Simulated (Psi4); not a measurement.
**CAM-B3LYP/cc-pVDZ (sweep point 1) run of BCl3 (boron trichloride)**

What is the vertical singlet–triplet gap of BCl3 (boron trichloride) at CAM-B3LYP/cc-pVDZ (sweep point 1)? The job is set up through a Python script.

Program for the calculation: Psi4 1.11.

**Experimental background.**

Boron trichloride is a planar, trigonal molecule (D₃h) in which three equal B–Cl σ bonds are supplemented by π donation from chlorine into the otherwise empty boron p orbital.

The bond length from gas electron diffraction is 1.742 Å [6]. An older compiled value, 1.72 ± 0.01 Å [5], is short against the modern distance of about 1.74 Å, and the diffraction value is to be preferred. Being averaged over vibration, the latter exceeds the equilibrium distance by some thousandths of an ångström, which matters at the precision quoted.

The π system and the chlorine lone pairs appear in compiled ultraviolet photoelectron data for the gas. The first ionisation, from the in-plane lone-pair orbital 1a₂′, has an adiabatic energy of 11.64 ± 0.02 eV and a vertical energy of 11.73 ± 0.01 eV [4]. For the band assigned to 1e″, the out-of-plane lone pairs, the corresponding energies are 12.19 ± 0.04 and 12.39 ± 0.02 eV [4]; this assignment is disputed, and another study gives the band to the in-plane orbital 3e′. The π-bonding orbital 1a₂″ follows at 14.22 ± 0.02 eV adiabatic and 14.42 ± 0.01 eV vertical [4]. The vertical energies are the ones to set beside a calculation that keeps the cation at the neutral geometry; the adiabatic ones call for a relaxed cation.

The strength of the bonds is reflected in the enthalpy of formation of the gas from the elements, compiled as −96.5 kcal/mol at 298 K [1, 2]. The value of −403.76 kJ/mol in another reference work [3] is the same figure in other units, so the three entries are best counted as one.

Sources

[1] a printed reference work, on thermochemical data for barium, beryllium, bismuth, boron compounds
[2] a printed reference work, on standard thermodynamic properties of inorganic and organic compounds
[3] a printed reference work, on standard thermodynamic data of inorganic and organic substances
[4] a printed reference work, on ultraviolet photoelectron ionization energies of small molecules
[5] a printed reference work, on bond lengths and angles of inorganic molecules
[6] a printed reference work, on gas-phase structures of small inorganic molecules

This is context; the session makes no direct comparison.

## (1) Starting point

BCl3: 4 atoms, total charge 0, spin state singlet. SMILES: `ClB(Cl)Cl`. Geometry: relaxed at GFN2-xTB.

Bond lengths: B1–Cl2 1.722 Å, B1–Cl3 1.723 Å, B1–Cl4 1.724 Å. Angles: Cl2–B1–Cl3 120.0°, Cl2–B1–Cl4 120.0°, Cl3–B1–Cl4 120.0°.

## (2) The energy at CAM-B3LYP/cc-pVDZ (sweep point 1)

calc.py reads:

```python
import psi4

psi4.set_memory(1600000000)
psi4.set_num_threads(1)
psi4.set_output_file('bcl3.out', False)

m = psi4.geometry("""
B      0.000530     0.000400     0.004030
Cl     1.722160    -0.027500     0.011870
Cl    -0.837250     1.505610    -0.018540
Cl    -0.885440    -1.478510     0.002640
symmetry c1
""")

psi4.set_options({
    'puream': True,
    'scf_type': 'pk',
    'dft_radial_points': 99,
    'dft_spherical_points': 590,
})

energy_value = psi4.energy("cam-b3lyp/cc-pVDZ", molecule=m)
print(f'total energy {energy_value:.8f} hartree = {energy_value * 27.211386:.5f} eV')
```

Started as:

```
$ python calc.py
```

bcl3.out, cut to the lines that bear on the results:

```text
[...]
  Running in c1 symmetry.
[...]
  Nuclear repulsion =  232.068676989029029
[...]
  Multiplicity = 1
[...]
  Nalpha       = 28
  Nbeta        = 28
[...]
    Number of basis functions: 68
[...]
   @RKS iter   1: -1405.58132354555619    3.28927e-02   3.20514e-03 ADIIS/DIIS
[...]
   @RKS iter   7: -1405.60670858443814   -8.06222e-09   2.25073e-07 DIIS
[...]
    Orbital Energies [Eh]
    ---------------------
    Doubly Occupied:
       1A   -101.635125     2A   -101.635001     3A   -101.634840
       4A     -9.556134     5A     -9.555981     6A     -9.555784
       7A     -7.317290     8A     -7.317147     9A     -7.316963
      10A     -7.311870    11A     -7.311724    12A     -7.311534
      13A     -7.309799    14A     -7.309656    15A     -7.309471
      16A     -6.979497    17A     -0.985341    18A     -0.930424
      19A     -0.930100    20A     -0.600491    21A     -0.526598
      22A     -0.526480    23A     -0.481617    24A     -0.414838
      25A     -0.414809    26A     -0.407802    27A     -0.407604
      28A     -0.378464
[...]
  @RKS Final Energy: -1405.60670858443814
   => Energetics <=
    Nuclear Repulsion Energy =            232.0686769890290293
    One-Electron Energy =               -2401.5916246825590861
    Two-Electron Energy =                 831.8771111126773121
    DFT Exchange-Correlation Energy =     -67.9608720035852940
    Empirical Dispersion Energy =           0.0000000000000000
    VV10 Nonlocal Energy =                  0.0000000000000000
    Total Energy =                      -1405.6067085844381381
[...]
 Multipole Moments:
 ------------------------------------------------------------------------------------
     Multipole            Electronic (a.u.)      Nuclear  (a.u.)        Total (a.u.)
 ------------------------------------------------------------------------------------
 L = 1.  Multiply by 2.5417464519 to convert [e a0] to [Debye]
 Dipole X            :          0.0038888           -0.0004256            0.0034632
 Dipole Y            :          0.0026200           -0.0003212            0.0022988
 Dipole Z            :          0.0059484           -0.0032361            0.0027123
 Magnitude           :                                                    0.0049634
[...]
```

On the terminal:

```text
total energy -1405.60670858 hartree = -38248.50671 eV
```

Wall time 13 s (1 thread of AMD EPYC 9R45 (Zen 5), shared host); peak memory 0.76 GiB.

## (3) The triplet, same level

calc.py reads:

```python
import psi4

psi4.set_memory(1600000000)
psi4.set_num_threads(1)
psi4.set_output_file('run.log', False)

geom = psi4.geometry("""
0 3
B      0.000530     0.000400     0.004030
Cl     1.722160    -0.027500     0.011870
Cl    -0.837250     1.505610    -0.018540
Cl    -0.885440    -1.478510     0.002640
units angstrom
symmetry c1
""")

psi4.set_options({
    'basis': 'cc-pVDZ',
    'reference': 'uks',
    'puream': True,
    'scf_type': 'pk',
    'dft_radial_points': 99,
    'dft_spherical_points': 590,
    'maxiter': 150,
})

E, wfn = psi4.energy('cam-b3lyp', molecule=geom, return_wfn=True)
print(f'total energy {E:.8f} hartree = {E * 27.211386:.5f} eV')
```

Started as:

```
$ python calc.py
```

run.log, cut to the lines that bear on the results:

```text
[...]
  Running in c1 symmetry.
[...]
  Nuclear repulsion =  232.068676989029029
[...]
  Multiplicity = 3
[...]
  Nalpha       = 29
  Nbeta        = 27
[...]
    Number of basis functions: 68
[...]
   @UKS iter   1: -1405.35277236234265    2.61444e-01   3.32818e-03 ADIIS/DIIS
[...]
   @UKS iter   9: -1405.38715556241686   -5.03633e-09   1.00561e-07 DIIS
[...]
   @S^2 Observed:                2.008532572E+00
[...]
    Orbital Energies [Eh]
    ---------------------
    Alpha Occupied:
       1A   -101.658107     2A   -101.657977     3A   -101.657882
       4A     -9.576346     5A     -9.576238     6A     -9.576142
       7A     -7.338255     8A     -7.338127     9A     -7.338034
      10A     -7.334874    11A     -7.334775    12A     -7.334704
      13A     -7.329319    14A     -7.329219    15A     -7.329148
      16A     -6.877937    17A     -0.992084    18A     -0.943839
      19A     -0.943804    20A     -0.604513    21A     -0.529483
      22A     -0.529479    23A     -0.487709    24A     -0.439636
      25A     -0.439462    26A     -0.422541    27A     -0.422507
      28A     -0.414189    29A     -0.166496
    Alpha Virtual:
[...]
  @UKS Final Energy: -1405.38715556241686
   => Energetics <=
    Nuclear Repulsion Energy =            232.0686769890290293
    One-Electron Energy =               -2401.0131679866344712
    Two-Electron Energy =                 831.4989060064258410
    DFT Exchange-Correlation Energy =     -67.9415705712372926
    Empirical Dispersion Energy =           0.0000000000000000
    VV10 Nonlocal Energy =                  0.0000000000000000
    Total Energy =                      -1405.3871555624168650
[...]
 Multipole Moments:
 ------------------------------------------------------------------------------------
     Multipole            Electronic (a.u.)      Nuclear  (a.u.)        Total (a.u.)
 ------------------------------------------------------------------------------------
 L = 1.  Multiply by 2.5417464519 to convert [e a0] to [Debye]
 Dipole X            :         -0.0002062           -0.0004256           -0.0006318
 Dipole Y            :         -0.0002281           -0.0003212           -0.0005493
 Dipole Z            :         -0.0049740           -0.0032361           -0.0082100
 Magnitude           :                                                    0.0082526
[...]
```

On the terminal:

```text
total energy -1405.38715556 hartree = -38242.53237 eV
```

Wall time 16 s (1 thread of AMD EPYC 9R45 (Zen 5), shared host); peak memory 0.76 GiB.

## (4) Summary of results

Level: CAM-B3LYP/cc-pVDZ (sweep point 1).

| quantity | value |
| --- | --- |
| singlet: total energy | -1405.60671 Eh |
| singlet: dipole moment | 0.01 D |
| singlet: HOMO energy | -10.30 eV |
| singlet: LUMO energy | -0.18 eV |
| singlet: HOMO–LUMO gap | 10.12 eV |
| triplet: total energy | -1405.38716 Eh |
| triplet: dipole moment | 0.02 D |
| triplet: HOMO energy (highest over α and β) | -4.53 eV |
| triplet: ⟨S²⟩ | 2.009 |
| vertical energy of the triplet above the singlet | 5.974 eV |

In words: At this shape the triplet lies 5.97 eV (576 kJ/mol) above the singlet.
